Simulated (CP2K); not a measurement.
# GeH3Cl (chlorogermane) at GFN0-xTB, part 2 of 2

CP2K 2026.2. The steps go on from the part before.

**3. The distorted shape at the same level**

File molecule.xyz:

```xyz
5

Cl    -1.880247     0.049277     0.709447
Ge     0.254927     0.017607    -0.010608
H      0.170457     0.594235    -1.411722
H      0.633961    -1.517146    -0.063019
H      1.138044     0.792767     0.937465
```

File mol.inp:

```
&GLOBAL
    PROJECT mol
    RUN_TYPE ENERGY
    PRINT_LEVEL MEDIUM
&END GLOBAL

&FORCE_EVAL
    METHOD QS
    &DFT
        &QS
            METHOD XTB
            EPS_DEFAULT 1.0E-10
            &XTB
                GFN_TYPE 0
                CHECK_ATOMIC_CHARGES F
            &END XTB
        &END QS
        &POISSON
            PERIODIC NONE
            POISSON_SOLVER ANALYTIC
        &END POISSON
        &SCF
            SCF_GUESS ATOMIC
            EPS_SCF 1.0E-06
            MAX_SCF 150
            ADDED_MOS 8
            &DIAGONALIZATION
                ALGORITHM STANDARD
            &END DIAGONALIZATION
            &MIXING
                METHOD DIRECT_P_MIXING
                ALPHA 0.4
            &END MIXING
        &END SCF
        &PRINT
            &MOMENTS
                PERIODIC F
                REFERENCE COM
                MAX_MOMENT 1
            &END MOMENTS
            &MO ON
                ENERGIES T
                OCCUPATION_NUMBERS T
                NDIGITS 6
                &EACH
                    QS_SCF 0
                &END EACH
                ADD_LAST NUMERIC
            &END MO
            &HIRSHFELD OFF
            &END HIRSHFELD
        &END PRINT
    &END DFT
    &SUBSYS
        &CELL
            ABC 15 14.3 14.3
            PERIODIC NONE
        &END CELL
        &TOPOLOGY
            COORD_FILE_NAME molecule.xyz
            COORD_FILE_FORMAT XYZ
            &CENTER_COORDINATES
            &END CENTER_COORDINATES
        &END TOPOLOGY
    &END SUBSYS
&END FORCE_EVAL
```

Launch:

```bash
$ OMP_NUM_THREADS=1 cp2k.psmp mol.inp > mol.out
```

The program printed:

```text
CP2K| version string:                                       CP2K version 2026.2
 CP2K| Input file name                                                   mol.inp

 GLOBAL| Basis set file name                                           BASIS_SET
 GLOBAL| Potential file name                                           POTENTIAL
 GLOBAL| Coordinate file name                                       molecule.xyz
 GLOBAL| Method name                                                        CP2K
 GLOBAL| Project name                                                        mol
 GLOBAL| Run type                                                         ENERGY
 GLOBAL| FFT library                                                       FFTW3
 GLOBAL| Diagonalization library                                       ScaLAPACK
 GLOBAL| Global print level                                               MEDIUM
 GLOBAL| Total number of message passing processes                             1
 GLOBAL| Number of threads for this process                                    1
 GLOBAL| CPU model name                          Intel(R) Xeon(R) Platinum 8488C

 CELL| Volume [angstrom^3]:                                          3067.350000
 CELL| Vector a [angstrom]:      15.000     0.000     0.000   |a| =    15.000000
 CELL| Vector b [angstrom]:       0.000    14.300     0.000   |b| =    14.300000
 CELL| Vector c [angstrom]:       0.000     0.000    14.300   |c| =    14.300000
 CELL| Angle (b,c), alpha [degree]:                                    90.000000
 CELL| Angle (a,c), beta  [degree]:                                    90.000000
 CELL| Angle (a,b), gamma [degree]:                                    90.000000
 CELL| Numerically orthorhombic:                                             YES
 CELL| Periodicity                                                          NONE

 GENERATE|  Preliminary Number of Bonds generated:                             0
 GENERATE|  Achieved consistency in connectivity generation.

 xTB| Parameter file                                             xTB0_parameters
 xTB| Basis expansion STO-NG                                                   6
 xTB| Basis expansion STO-NG for Hydrogen                                      4
 xTB| Repulsive pair potential accuracy                               0.1000E-09
 xTB| Repulsive enhancement factor                                     -0.090000
 xTB| Halogen interaction potential                                            T
 xTB| Halogen interaction potential cutoff radius                         20.000
 xTB| Nonbonded interactions                                                   F
 xTB| vdW potential type:                                                  DFTD4
 xTB| D4 Dispersion: Parameter                                         dftd3.dat
 xTB| Huckel constants ks kp kd                        2.000     2.487     2.270
 xTB| Huckel constants ksp k2sh                                  2.243     1.124
 xTB| Mataga-Nishimoto exponent                                            2.000
 xTB| Repulsion potential exponent                                         1.500
 xTB| Coordination number scaling kcn(s) kcn(p) kc     0.006    -0.003    -0.005
 xTB| Electronegativity scaling                                            0.000
 xTB| Halogen potential scaling kxr kx2                          1.300     0.440
 xTB| SCC mixer:                                                       NONE
 xTB| tblite accuracy:                                                 1.000E+00
 xTB| tblite SCC mixer damping:                                            0.400
 xTB| tblite SCC mixer iterations:                                           250
 xTB| tblite SCC mixer memory:                                               250
 xTB| tblite SCC mixer solver:                                         GVD
 xTB| tblite SCC mixer omega0:                                         1.000E-02
 xTB| tblite SCC mixer min weight:                                     1.000E+00
 xTB| tblite SCC mixer max weight:                                     1.000E+05
 xTB| tblite SCC mixer weight factor:                                  1.000E-02

 vdW POTENTIAL|                                                   Pair Potential
 vdW POTENTIAL|          DFT-D4(Version 4.0)
 vdW POTENTIAL|          see
 vdW POTENTIAL|          E. Caldeweyher et al, PCCP 22: 8499 (2020)
 vdW POTENTIAL|          E. Caldeweyher et al, JCP 150: 154122 (2019)
 vdW POTENTIAL|          E. Caldeweyher et al, JCP 147: 034112 (2017)

 ATOMIC KIND INFORMATION

  1. Atomic kind: Cl                                    Number of atoms:       1

     Orbital Basis Set                                           Chlorine_STO-6G

       Number of orbital shell sets:                                           3
       Number of orbital shells:                                               3
       Number of primitive Cartesian functions:                               18
       Number of Cartesian basis functions:                                   10
       Number of spherical basis functions:                                    9
       Norm type:                                                              2

     AE Potential information for                                       Chlorine
       Gaussian exponent of the core charge distribution:               2.040608
       Electronic configuration (s p d ...):                       2   5   0   0

  2. Atomic kind: Ge                                    Number of atoms:       1

     Orbital Basis Set                                          Germanium_STO-6G

       Number of orbital shell sets:                                           3
       Number of orbital shells:                                               3
       Number of primitive Cartesian functions:                               18
       Number of Cartesian basis functions:                                   10
       Number of spherical basis functions:                                    9
       Norm type:                                                              2

     AE Potential information for                                      Germanium
       Gaussian exponent of the core charge distribution:               1.343725
       Electronic configuration (s p d ...):                       2   2   0   0

  3. Atomic kind: H                                     Number of atoms:       3

     Orbital Basis Set                                           Hydrogen_STO-4G

       Number of orbital shell sets:                                           2
       Number of orbital shells:                                               2
       Number of primitive Cartesian functions:                               16
       Number of Cartesian basis functions:                                    2
       Number of spherical basis functions:                                    2
       Norm type:                                                              2

     AE Potential information for                                       Hydrogen
       Gaussian exponent of the core charge distribution:              12.500000
       Electronic configuration (s p d ...):                       1   0   0   0

 MOLECULE KIND INFORMATION

 All atoms are their own molecule, skipping detailed information

 TOTAL NUMBERS AND MAXIMUM NUMBERS

  Total number of            - Atomic kinds:                                   3
                             - Atoms:                                          5
                             - Shell sets:                                    12
                             - Shells:                                        12
                             - Primitive Cartesian functions:                 84
                             - Cartesian basis functions:                     26
                             - Spherical basis functions:                     24

  Maximum angular momentum of the orbital basis functions:                     2

 MODULE QUICKSTEP: ATOMIC COORDINATES IN ANGSTROM

   Atom Kind Element         X             Y             Z       Z(eff)     Mass
      1    1 Cl   17      5.990855      7.561467      8.096576   7.0000  35.4530
      2    2 Ge   32      8.126029      7.529797      7.376521   4.0000  72.6400
      3    3 H     1      8.041559      8.106425      5.975407   1.0000   1.0079
      4    3 H     1      8.505063      5.995044      7.324110   1.0000   1.0079
      5    3 H     1      9.009146      8.304957      8.324594   1.0000   1.0079

                        added MOs                                         8    0
                        --------------------------------------------------------
                        No outer SCF

 PW_GRID| Information for grid number                                          1
 PW_GRID| Cutoff [a.u.]                                                      1.0
 PW_GRID| spherical cutoff:                                                   NO
 PW_GRID|   Bounds   1             -7       7                Points:          15
 PW_GRID|   Bounds   2             -7       7                Points:          15
 PW_GRID|   Bounds   3             -7       7                Points:          15
 PW_GRID| Volume element (a.u.^3)   6.133         Volume (a.u.^3)     20699.5041
 PW_GRID| Grid span                                                    FULLSPACE

 POISSON| Solver                                                        ANALYTIC
 POISSON| Periodicity                                                       NONE

 EEQ| Molecular solver time[s]                                             0.000

 Extrapolation method: initial_guess

 Number of electrons:                                                         14
 Number of occupied orbitals:                                                  7
 Number of molecular orbitals:                                                15

 Number of orbital functions:                                                 24
 Number of independent orbital functions:                                     24

 MO| EIGENVALUES AND OCCUPATION NUMBERS
 MO|
 MO|  Index      Eigenvalue [a.u.]        Eigenvalue [eV]             Occupation
 MO|      1              -0.970550             -26.410021               2.000000
 MO|      2              -0.639568             -17.403541               2.000000
 MO|      3              -0.506315             -13.777532               2.000000
 MO|      4              -0.502872             -13.683846               2.000000
 MO|      5              -0.476820             -12.974936               2.000000
 MO|      6              -0.453009             -12.327001               2.000000
 MO|      7              -0.452390             -12.310151               2.000000
 MO|      8              -0.205358              -5.588064               0.000000
 MO|      9              -0.152866              -4.159698               0.000000
 MO|     10              -0.135080              -3.675720               0.000000
 MO|     11              -0.105541              -2.871930               0.000000
 MO|     12              -0.104967              -2.856290               0.000000
 MO|     13              -0.097442              -2.651535               0.000000
 MO|     14              -0.063429              -1.725991               0.000000
 MO|     15              -0.063091              -1.716790               0.000000
 MO| Sum:                                                              14.000000
 MO| E(Fermi):           -0.452390 a.u.        -12.310151 eV
 MO| Band gap:            0.247032 a.u.          6.722087 eV

 Diagonalization                       Time:      0.00             -8.0769456254
  Core Hamiltonian energy:                                     -8.00304967793939
  Repulsive potential energy:                                   0.02280203916806
  SRB Correction energy:                                        0.00000000000000
  Charge equilibration energy:                                 -0.09564445555071
  Dispersion energy:                                           -0.00105353102950

  Total energy:                                                -8.07694562535154

 MULLIKEN POPULATION ANALYSIS

  # Atom   Element   Kind        Atomic population                    Net charge
       1     Cl         1                 7.262131                     -0.262131
       2     Ge         2                 3.443401                      0.556599
       3     H          3                 1.095071                     -0.095071
       4     H          3                 1.119428                     -0.119428
       5     H          3                 1.079970                     -0.079970
 # Total charge                          14.000000                      0.000000

 TB_DIPOLE| Dipole type                                             non-periodic
 TB_DIPOLE| Ref. Point [Bohr]      14.08878010      14.24521191      14.36508718
 TB_DIPOLE| Moment [a.u.]           0.85384427       0.10994545      -0.23640816
 TB_DIPOLE| Moment [Debye]          2.17025546       0.27945343      -0.60088956
 TB_DIPOLE| Derivative [a.u.]       0.00000000       0.00000000       0.00000000

 MO| EIGENVALUES AND OCCUPATION NUMBERS
 MO|
 MO|  Index      Eigenvalue [a.u.]        Eigenvalue [eV]             Occupation
 MO|      1              -0.970550             -26.410021               2.000000
 MO|      2              -0.639568             -17.403541               2.000000
 MO|      3              -0.506315             -13.777532               2.000000
 MO|      4              -0.502872             -13.683846               2.000000
 MO|      5              -0.476820             -12.974936               2.000000
 MO|      6              -0.453009             -12.327001               2.000000
 MO|      7              -0.452390             -12.310151               2.000000
 MO|      8              -0.205358              -5.588064               0.000000
 MO|      9              -0.152866              -4.159698               0.000000
 MO|     10              -0.135080              -3.675720               0.000000
 MO|     11              -0.105541              -2.871930               0.000000
 MO|     12              -0.104967              -2.856290               0.000000
 MO|     13              -0.097442              -2.651535               0.000000
 MO|     14              -0.063429              -1.725991               0.000000
 MO|     15              -0.063091              -1.716790               0.000000
 MO| Sum:                                                              14.000000
 MO| E(Fermi):           -0.452390 a.u.        -12.310151 eV
 MO| Band gap:            0.247032 a.u.          6.722087 eV

 ENERGY| Total FORCE_EVAL ( QS ) energy [hartree]             -8.076945625351540

 MEMORY| Estimated peak process memory [MiB]                                 187

 -------------------------------------------------------------------------------
 ----                             MULTIGRID INFO                            ----
 -------------------------------------------------------------------------------
 total grid count     :          2756              cutoff [a.u.]            1.00

 -------------------------------------------------------------------------------
 -                                                                             -
 -                                T I M I N G                                  -
 -                                                                             -
 -------------------------------------------------------------------------------
 SUBROUTINE                       CALLS  ASD         SELF TIME        TOTAL TIME
                                MAXIMUM       AVERAGE  MAXIMUM  AVERAGE  MAXIMUM
 CP2K                                 1  1.0    0.004    0.004    0.024    0.024
 qs_init_subsys                       1  2.0    0.003    0.003    0.011    0.011
 qs_energies                          1  2.0    0.000    0.000    0.006    0.006
 parser_read_line                  1077  3.0    0.000    0.000    0.005    0.005
 parser_read_line_low                 4  4.8    0.005    0.005    0.005    0.005
 init_scf_run                         1  3.0    0.000    0.000    0.002    0.002
 topology_control                     1  2.0    0.000    0.000    0.002    0.002
 calculate_dm_sparse                  2  5.5    0.000    0.000    0.002    0.002
 scf_env_initial_rho_setup            1  4.0    0.000    0.000    0.002    0.002
 cp_dbcsr_plus_fm_fm_t                2  6.5    0.000    0.000    0.002    0.002
 qs_env_setup                         1  3.0    0.000    0.000    0.002    0.002
 do_nonscf                            1  3.0    0.000    0.000    0.002    0.002
 calculate_first_density_matrix       1  5.0    0.000    0.000    0.002    0.002
 scf_c_write_parameters               1  3.0    0.002    0.002    0.002    0.002
 qs_env_rebuild_pw_env                2  3.5    0.000    0.000    0.002    0.002
 -------------------------------------------------------------------------------

 -------------------------------------------------------------------------------
```

It took 1.1 s on 1 thread of Intel Xeon Platinum 8488C (Sapphire Rapids), shared host; peak memory 0.19 GiB.

**4. What came out**

What follows sums up all 2 parts.

At GFN0-xTB:

| quantity | value |
| --- | --- |
| first shape: total energy | -8.08233 Eh |
| first shape: dipole moment (from atomic charges alone) | 1.43 D |
| first shape: HOMO energy | -12.32 eV |
| first shape: LUMO energy | -5.00 eV |
| first shape: HOMO–LUMO gap | 7.32 eV |
| first shape: dispersion energy | -2.77 kJ/mol |
| distorted shape: total energy | -8.07695 Eh |
| distorted shape: dipole moment (from atomic charges alone) | 2.27 D |
| distorted shape: HOMO energy | -12.31 eV |
| distorted shape: LUMO energy | -5.59 eV |
| distorted shape: HOMO–LUMO gap | 6.72 eV |
| distorted shape: dispersion energy | -2.77 kJ/mol |
| energy change with the atoms displaced | 0.147 eV |

With the atoms displaced the energy rises by 0.15 eV (3.4 kcal/mol). The first shape isn't relaxed at this level, so the change isn't measured from a minimum. The dipole (first shape) comes from point charges on the atoms alone, without atomic dipoles, so it is partial. The dipole (distorted shape) comes from point charges on the atoms alone, without atomic dipoles, so it is partial.
